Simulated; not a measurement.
# AsF3 (SMILES F[As](F)F) at MP2/cc-pVDZ

Aim: the energy change on altering one bond length of AsF3 at MP2/cc-pVDZ, from 2 runs. 

The calculation is run with an electronic-structure code.

33 further runs of the same task are left out: 3 that didn't finish, 30 set aside as unsound or not needed.

**Experimental background.**

Arsenic trifluoride is a pyramidal molecule of C₃ᵥ symmetry. The values below are for the gas and are taken from reference works.

The As–F bond length is given as 1.706 Å [8], as 1.710 Å from electron diffraction and microwave work [7], and, in an older value, as 1.712 ± 0.005 Å [9]. The F–As–F angle is given as 95.8° [5], 95.9°, again from electron diffraction and microwave work [7], and 96.2° [6]. These values span 0.006 Å and 0.4°. A rotational constant of 0.1961011 cm⁻¹ is listed [10]; its size matches B, for rotation about an axis perpendicular to the threefold axis. Arsenic and fluorine each have a single stable isotope, so it refers to one isotopologue.

The vibrational frequencies are 738.5 cm⁻¹ for the symmetric stretch ν₁ (A₁), 336.8 cm⁻¹ for the symmetric bend ν₂ (A₁), 698.8 cm⁻¹ for the degenerate stretch ν₃ (E) and 262.0 cm⁻¹ for the degenerate bend ν₄ (E) [4]. Anharmonicity places observed stretching fundamentals below the harmonic frequencies, here by roughly 1%, which is far more than the last quoted digit.

The electric dipole moment is 2.59 ± 0.05 D [3]. In the ultraviolet photoelectron spectrum the first band, assigned to ionisation from an a₁ orbital, has a vertical energy of 13.00 eV [11].

The enthalpy of formation of the gas from the elements is −187.80 kcal/mol at 298 K and −186.82 kcal/mol at 0 K [2]. An older compilation gives −218.3 kcal/mol at 25 °C [1]; this is about 30 kcal/mol more negative than the usual value, near −188 kcal/mol, and is doubtful. Zero-point energy is greater in the molecule than in the elements from which it forms, so a static reaction energy should be more negative than the 0 K enthalpy, by roughly 2 kcal/mol.

Sources

[1] a printed reference work, on standard heats of formation of inorganic compounds
[2] a printed reference work, on standard thermochemical data for arsenic and barium compounds
[3] a printed reference work, on gas-phase electric dipole moments of inorganic molecules
[4] a printed reference work, on vibrational frequencies of pyramidal inorganic molecules and ions
[5] a printed reference work, on bond angles and electron pair repulsion in molecules
[6] a printed reference work, on shapes of AB3 molecules and bond angles
[7] a printed reference work, on gas-phase structures of small inorganic molecules
[8] a printed reference work, on bond lengths and angles of gas-phase molecules
[9] a printed reference work, on bonding and structure of organoarsenic and organoantimony compounds
[10] a printed reference work, on rotational constants and geometries of four-atomic molecules
[11] a printed reference work, on ultraviolet photoelectron ionization energies of small molecules

The runs below aren't set against these values.

## (1) Starting point

The species is AsF3 (4 atoms), meant as a singlet with charge 0. SMILES: `F[As](F)F`. Geometry: relaxed at PBE0-D4/def2-TZVP.

Bond lengths: F1–As2 1.715 Å, As2–F3 1.715 Å, As2–F4 1.715 Å. Angles: F1–As2–F3 95.9°, F1–As2–F4 95.9°, F3–As2–F4 95.9°.

## (2) A single-point energy at MP2/cc-pVDZ

input.yaml reads:

```yaml
basis:
  gaussian:
    orbitals: cc-pVDZ
crystal:
  periodic: [false, false, false]
  atoms:
    - {symbol: F, position_ang: [-0.445870, 0.395590, 1.362650]}
    - {symbol: As, position_ang: [-0.461950, -0.457240, -0.125630]}
    - {symbol: F, position_ang: [1.203970, -0.865930, -0.112740]}
    - {symbol: F, position_ang: [-0.296160, 0.927580, -1.124280]}
correlation:
  method: mp2
  frozen_orbitals: {As: 9, F: 1}
accuracy: high
```

Started as:

```sh
$ dft run input.yaml --threads 1 --pin off --max-ram 3480MiB --events-out events.jsonl --progress --plain --runs-dir runs
```

The log of the run:

```text
Warning: RAYON_NUM_THREADS=1 ignored (pool sized by the plan → 1); use --threads N
Functional definition: HF
  name "HF"
  exchange = exact_x
  correlation = 0
1414 factors; integrals over basis functions are off by at most 4.5e-9 eV
mean field evaluation 1: about -68910.9678 eV, gradient 4.1e1 eV
mean field evaluation 2: about -68911.1958 eV, gradient 4.2e1 eV
mean field evaluation 4: about -68914.2671 eV, gradient 2.0e0 eV
mean field evaluation 8: about -68914.3152 eV, gradient 1.9e-1 eV
mean field evaluation 16: about -68914.3155 eV, gradient 3.4e-7 eV
mean field -68914.31550320 eV, -2532.5543829417 hartree, gradient 2.0e-8 eV, S^2 0.000000; 0 other end points of the search recorded, 0 dependent functions left out
12 core orbitals not correlated: weight in the atoms' cores, before any rotation towards them, 1.000 or more for the frozen orbitals, at most 0.000 for the correlated occupied ones
reference -68914.31550320 eV, -2532.5543829417 hartree; 18, 18 occupied and 39, 39 virtual orbitals, 1414 factors
second order -18.63835027 eV of doubles, -0.00000000 eV of singles
Total energy: -68932.95385347 eV, -2533.2393296806 hartree
```

Wall time 1.9 s (1 thread of Arm Neoverse V2, shared host); peak memory 0.17 GiB.

## (3) The distorted shape

input.yaml reads:

```yaml
crystal:
  periodic: [false, false, false]
  atoms:
    - {symbol: F, position_ang: [-0.443458, 0.523517, 1.585896]}
    - {symbol: As, position_ang: [-0.461950, -0.457240, -0.125630]}
    - {symbol: F, position_ang: [1.203970, -0.865930, -0.112740]}
    - {symbol: F, position_ang: [-0.296160, 0.927580, -1.124280]}
basis:
  gaussian:
    orbitals: cc-pVDZ
correlation:
  method: mp2
  frozen_orbitals: {As: 9, F: 1}
accuracy: high
```

Started as:

```sh
$ dft run input.yaml --threads 1 --pin off --max-ram 3480MiB --events-out events.jsonl --progress --plain --runs-dir runs
```

The log of the run:

```text
Warning: RAYON_NUM_THREADS=1 ignored (pool sized by the plan → 1); use --threads N
[... 4 set-up lines as earlier in the session ...]
1400 factors; integrals over basis functions are off by at most 4.5e-9 eV
mean field evaluation 1: about -68909.4338 eV, gradient 4.5e1 eV
mean field evaluation 2: about -68909.6345 eV, gradient 4.5e1 eV
mean field evaluation 4: about -68913.4986 eV, gradient 2.4e0 eV
mean field evaluation 8: about -68913.5669 eV, gradient 4.9e-1 eV
mean field evaluation 16: about -68913.5683 eV, gradient 1.7e-6 eV
mean field -68913.56831816 eV, -2532.5269243981 hartree, gradient 4.2e-8 eV, S^2 0.000000; 0 other end points of the search recorded, 0 dependent functions left out
12 core orbitals not correlated: weight in the atoms' cores, before any rotation towards them, 1.000 or more for the frozen orbitals, at most 0.000 for the correlated occupied ones
reference -68913.56831816 eV, -2532.5269243981 hartree; 18, 18 occupied and 39, 39 virtual orbitals, 1400 factors
second order -18.85823907 eV of doubles, -0.00000000 eV of singles
Total energy: -68932.42655723 eV, -2533.2199519013 hartree
```

Run time: 1.9 s. Hardware: 1 thread of Arm Neoverse V2, shared host; peak memory 0.17 GiB.

## (4) Results

At MP2/cc-pVDZ, 12 core orbitals frozen:

| quantity | value |
| --- | --- |
| first shape: total energy | -2533.23933 Eh |
| first shape: correlation energy (12 core orbitals frozen) | -684.9 mEh |
| distorted shape: total energy | -2533.21995 Eh |
| distorted shape: correlation energy (12 core orbitals frozen) | -693.0 mEh |
| energy change with the F1–As2 bond stretched from 1.715 to 1.973 Å | 0.527 eV |

In words: With the F1–As2 bond stretched from 1.715 to 1.973 Å the energy rises by 0.53 eV (12.2 kcal/mol). The first shape isn't relaxed at this level, so the change isn't measured from a minimum.
